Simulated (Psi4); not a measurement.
**PH (SMILES [PH]) at U-r2SCAN/cc-pVTZ**

What is the vertical ionisation energy of PH at U-r2SCAN/cc-pVTZ? 

The results are computed with Psi4 1.11.

**Experimental background.**

The values here are for the free PH radical in the gas phase and its deuterated form PD, all taken from reference works. For the X ³Σ⁻ ground state, an equilibrium P–H bond length of 1.422 Å is tabulated [2]. Rotational analysis of the emission bands of ³¹P²H gives r₀ = 1.429 Å in the same state and 1.461 Å in the excited A ³Π state [3], so the bond lengthens by 0.032 Å on excitation. The r₀ values are effective lengths for the lowest vibrational level and include zero-point motion, which makes them longer than the equilibrium length by roughly 0.01 Å.

The rotational constants B₀, from the electronic emission spectrum, are 8.412 cm⁻¹ (X ³Σ⁻) and 8.025 cm⁻¹ (A ³Π) for ³¹P¹H, and 4.363 and 4.175 cm⁻¹ for the same two states of ³¹P²H [3]. Deuteration nearly halves B₀ because it almost doubles the reduced mass, while the drop from X to A in both isotopologues reflects the longer bond of the excited state. These constants also refer to the lowest vibrational level, and so lie slightly below the equilibrium constants.

The harmonic frequency ωₑ of the ground state is tabulated as 2380 cm⁻¹ [2], but this is an old value, and later measurements give about 2365 cm⁻¹. The electron affinity of the neutral radical is 1.03 eV [1].

Sources

[1] a printed reference work, on molecular dipole moments, polarizabilities and electron affinities
[2] a printed reference work, on ab initio calculations of small molecule properties
[3] a printed reference work, on spectroscopic constants of diatomic molecules

This is context; the session makes no direct comparison.

## 1. Starting point

PH: 2 atoms, total charge 0, spin state triplet. As SMILES, `[PH]`. The shape is that of a PBE0-D4/def2-TZVP optimisation.

Bond lengths: P1–H2 1.428 Å.

## 2. The energy at U-r2SCAN/cc-pVTZ

calc.py reads:

```python
import psi4

psi4.set_memory('1600 MB')
psi4.set_num_threads(1)
psi4.set_output_file('output.dat', False)

molecule = psi4.geometry("""
0 3
P      0.00000000     0.00000000    -0.02760890
H      0.00000000     0.00000000     2.67146803
units bohr
symmetry c1
""")

psi4.set_options({
    'basis': 'cc-pVTZ',
    'reference': 'uks',
    'puream': True,
    'scf_type': 'pk',
    'dft_radial_points': 99,
    'dft_spherical_points': 590,
    'maxiter': 100,
})

e_tot, wfn = psi4.energy("r2scan", molecule=molecule, return_wfn=True)
print(f'r2scan energy: {e_tot:.10f} Eh')
```

On the command line:

```
python calc.py
```

output.dat:

```text
[...]
  Running in c1 symmetry.
[...]
  Nuclear repulsion =    5.557455526100918
[...]
  Multiplicity = 3
[...]
  Nalpha       = 9
  Nbeta        = 7
[...]
    Number of basis functions: 48
[...]
   @UKS iter   1:  -341.83728290369675   -3.07701e-01   5.15033e-03 ADIIS/DIIS
[...]
   @UKS iter   8:  -341.86229039544639   -1.30643e-08   3.92913e-07 DIIS
[...]
   @S^2 Observed:                2.012785707E+00
[...]
    Orbital Energies [Eh]
    ---------------------
    Alpha Occupied:
       1A    -76.807832     2A     -6.498769     3A     -4.647298
       4A     -4.647298     5A     -4.639430     6A     -0.594548
       7A     -0.323399     8A     -0.241440     9A     -0.241440
    Alpha Virtual:
      10A      0.017000    11A      0.170566    12A      0.227440
      13A      0.227440    14A      0.231184    15A      0.231185
      16A      0.273177    17A      0.273177    18A      0.273195
      19A      0.410099    20A      0.556538    21A      0.814431
      22A      0.814431    23A      1.096655    24A      1.232999
      25A      1.233001    26A      1.241353    27A      1.241353
[...]
  @UKS Final Energy:  -341.86229039544639
   => Energetics <=
    Nuclear Repulsion Energy =              5.5574555261009175
    One-Electron Energy =                -483.2431115554939538
    Two-Electron Energy =                 159.3482118897074713
    DFT Exchange-Correlation Energy =     -23.5248462557608384
    Empirical Dispersion Energy =           0.0000000000000000
    VV10 Nonlocal Energy =                  0.0000000000000000
    Total Energy =                       -341.8622903954463936
  UHF NO Occupations:
  HONO-2 :    7  A 1.9942887
  HONO-1 :    8  A 1.0000000
[...]
 Multipole Moments:
 ------------------------------------------------------------------------------------
     Multipole            Electronic (a.u.)      Nuclear  (a.u.)        Total (a.u.)
 ------------------------------------------------------------------------------------
 L = 1.  Multiply by 2.5417464519 to convert [e a0] to [Debye]
 Dipole X            :         -0.0000000            0.0000000           -0.0000000
 Dipole Y            :         -0.0000000            0.0000000           -0.0000000
 Dipole Z            :         -1.1331934            1.3381952            0.2050018
 Magnitude           :                                                    0.2050018
[...]
```

On the terminal:

```text
r2scan energy: -341.8622903954 Eh
```

It took 6 s on 1 thread of AMD EPYC 9R45 (Zen 5), shared host; peak memory 0.79 GiB.

## 3. The doublet cation

job.py reads:

```python
import psi4

psi4.set_memory('1600 MB')
psi4.set_num_threads(1)
psi4.core.set_output_file('output.dat', False)

molecule = psi4.geometry("""
1 2
P      0.00000000     0.00000000    -0.02760890
H      0.00000000     0.00000000     2.67146803
units au
symmetry c1
""")

options = {'basis': 'cc-pVTZ', 'reference': 'uks', 'puream': True, 'scf_type': 'pk', 'dft_radial_points': 99, 'dft_spherical_points': 590, 'maxiter': 100}
psi4.set_options(options)

E, wfn = psi4.energy('r2scan', return_wfn=True)
print(f'total energy {E:.8f} hartree = {E * 27.211386:.5f} eV')
for k, v in sorted(psi4.core.scalar_variables().items()):
    print(f'{k:45s} {v:18.10f}')
```

On the command line:

```
python job.py
```

output.dat:

```text
[...]
  Running in c1 symmetry.
[...]
  Nuclear repulsion =    5.557455526100918
[...]
  Multiplicity = 2
[...]
  Nalpha       = 8
  Nbeta        = 7
[...]
    Number of basis functions: 48
[...]
   @UKS iter   1:  -341.46644389021810    6.31383e-02   3.44634e-03 ADIIS/DIIS
[...]
   @UKS iter   7:  -341.47915211098984   -4.83664e-09   4.62379e-07 DIIS
[...]
   @S^2 Observed:                7.588272522E-01
[...]
    Orbital Energies [Eh]
    ---------------------
    Alpha Occupied:
       1A    -77.205706     2A     -6.888230     3A     -5.042188
       4A     -5.034260     5A     -5.024785     6A     -0.911262
       7A     -0.631832     8A     -0.553091
    Alpha Virtual:
       9A     -0.516128    10A     -0.251547    11A     -0.067705
      12A     -0.063048    13A     -0.057457    14A     -0.050968
      15A     -0.032192    16A      0.043070    17A      0.044141
      18A      0.050965    19A      0.201227    20A      0.285836
      21A      0.542433    22A      0.544336    23A      0.827813
      24A      0.916958    25A      0.920513    26A      0.922675
[...]
  @UKS Final Energy:  -341.47915211098984
   => Energetics <=
    Nuclear Repulsion Energy =              5.5574555261009175
    One-Electron Energy =                -477.3741384258163407
    Two-Electron Energy =                 153.5552855816504518
    DFT Exchange-Correlation Energy =     -23.2177547929248824
    Empirical Dispersion Energy =           0.0000000000000000
    VV10 Nonlocal Energy =                  0.0000000000000000
    Total Energy =                       -341.4791521109898440
  UHF NO Occupations:
  HONO-2 :    6  A 1.9995967
  HONO-1 :    7  A 1.9959844
[...]
 Multipole Moments:
 ------------------------------------------------------------------------------------
     Multipole            Electronic (a.u.)      Nuclear  (a.u.)        Total (a.u.)
 ------------------------------------------------------------------------------------
 L = 1.  Multiply by 2.5417464519 to convert [e a0] to [Debye]
 Dipole X            :         -0.0000000            0.0000000           -0.0000000
 Dipole Y            :          0.0000000            0.0000000            0.0000000
 Dipole Z            :         -0.9738983            1.3381952            0.3642969
 Magnitude           :                                                    0.3642969
[...]
```

The script printed:

```text
total energy -341.47915211 hartree = -9292.12102 eV
CURRENT ENERGY                                   -341.4791521110
CURRENT REFERENCE ENERGY                         -341.4791521110
DD SOLVATION ENERGY                                 0.0000000000
DFT FUNCTIONAL TOTAL ENERGY                      -341.4791521110
DFT TOTAL ENERGY                                 -341.4791521110
DFT VV10 ENERGY                                     0.0000000000
DFT XC ENERGY                                     -23.2177547929
GRID ELECTRONS ALPHA                                8.0000000001
GRID ELECTRONS BETA                                 7.0000000001
GRID ELECTRONS TOTAL                               15.0000000002
NUCLEAR REPULSION ENERGY                            5.5574555261
ONE-ELECTRON ENERGY                              -477.3741384258
PCM POLARIZATION ENERGY                             0.0000000000
PE ENERGY                                           0.0000000000
SCF ITERATION ENERGY                             -341.4791521110
SCF ITERATIONS                                      7.0000000000
SCF TOTAL ENERGY                                 -341.4791521110
TWO-ELECTRON ENERGY                               153.5552855817
XC GRID RADIAL POINTS                              99.0000000000
XC GRID SPHERICAL POINTS                          590.0000000000
XC GRID TOTAL POINTS                           110470.0000000000
```

Run time: 5.4 s. Hardware: 1 thread of AMD EPYC 9R45 (Zen 5), shared host; peak memory 0.79 GiB.

## 4. Summary of results

At U-r2SCAN/cc-pVTZ:

| quantity | value |
| --- | --- |
| triplet PH: total energy | -341.86229 Eh |
| triplet PH: dipole moment | 0.52 D |
| triplet PH: HOMO energy (highest over α and β) | -6.57 eV |
| triplet PH: LUMO energy (lowest over α and β) | -3.42 eV |
| triplet PH: ⟨S²⟩ | 2.013 |
| doublet cation: total energy | -341.47915 Eh |
| doublet cation: HOMO energy (highest over α and β) | -15.05 eV |
| doublet cation: LUMO energy (lowest over α and β) | -14.04 eV |
| doublet cation: ⟨S²⟩ | 0.759 |
| vertical ionisation energy (to the doublet cation) | 10.426 eV |

Removing an electron at fixed nuclei costs 10.43 eV (1006 kJ/mol).
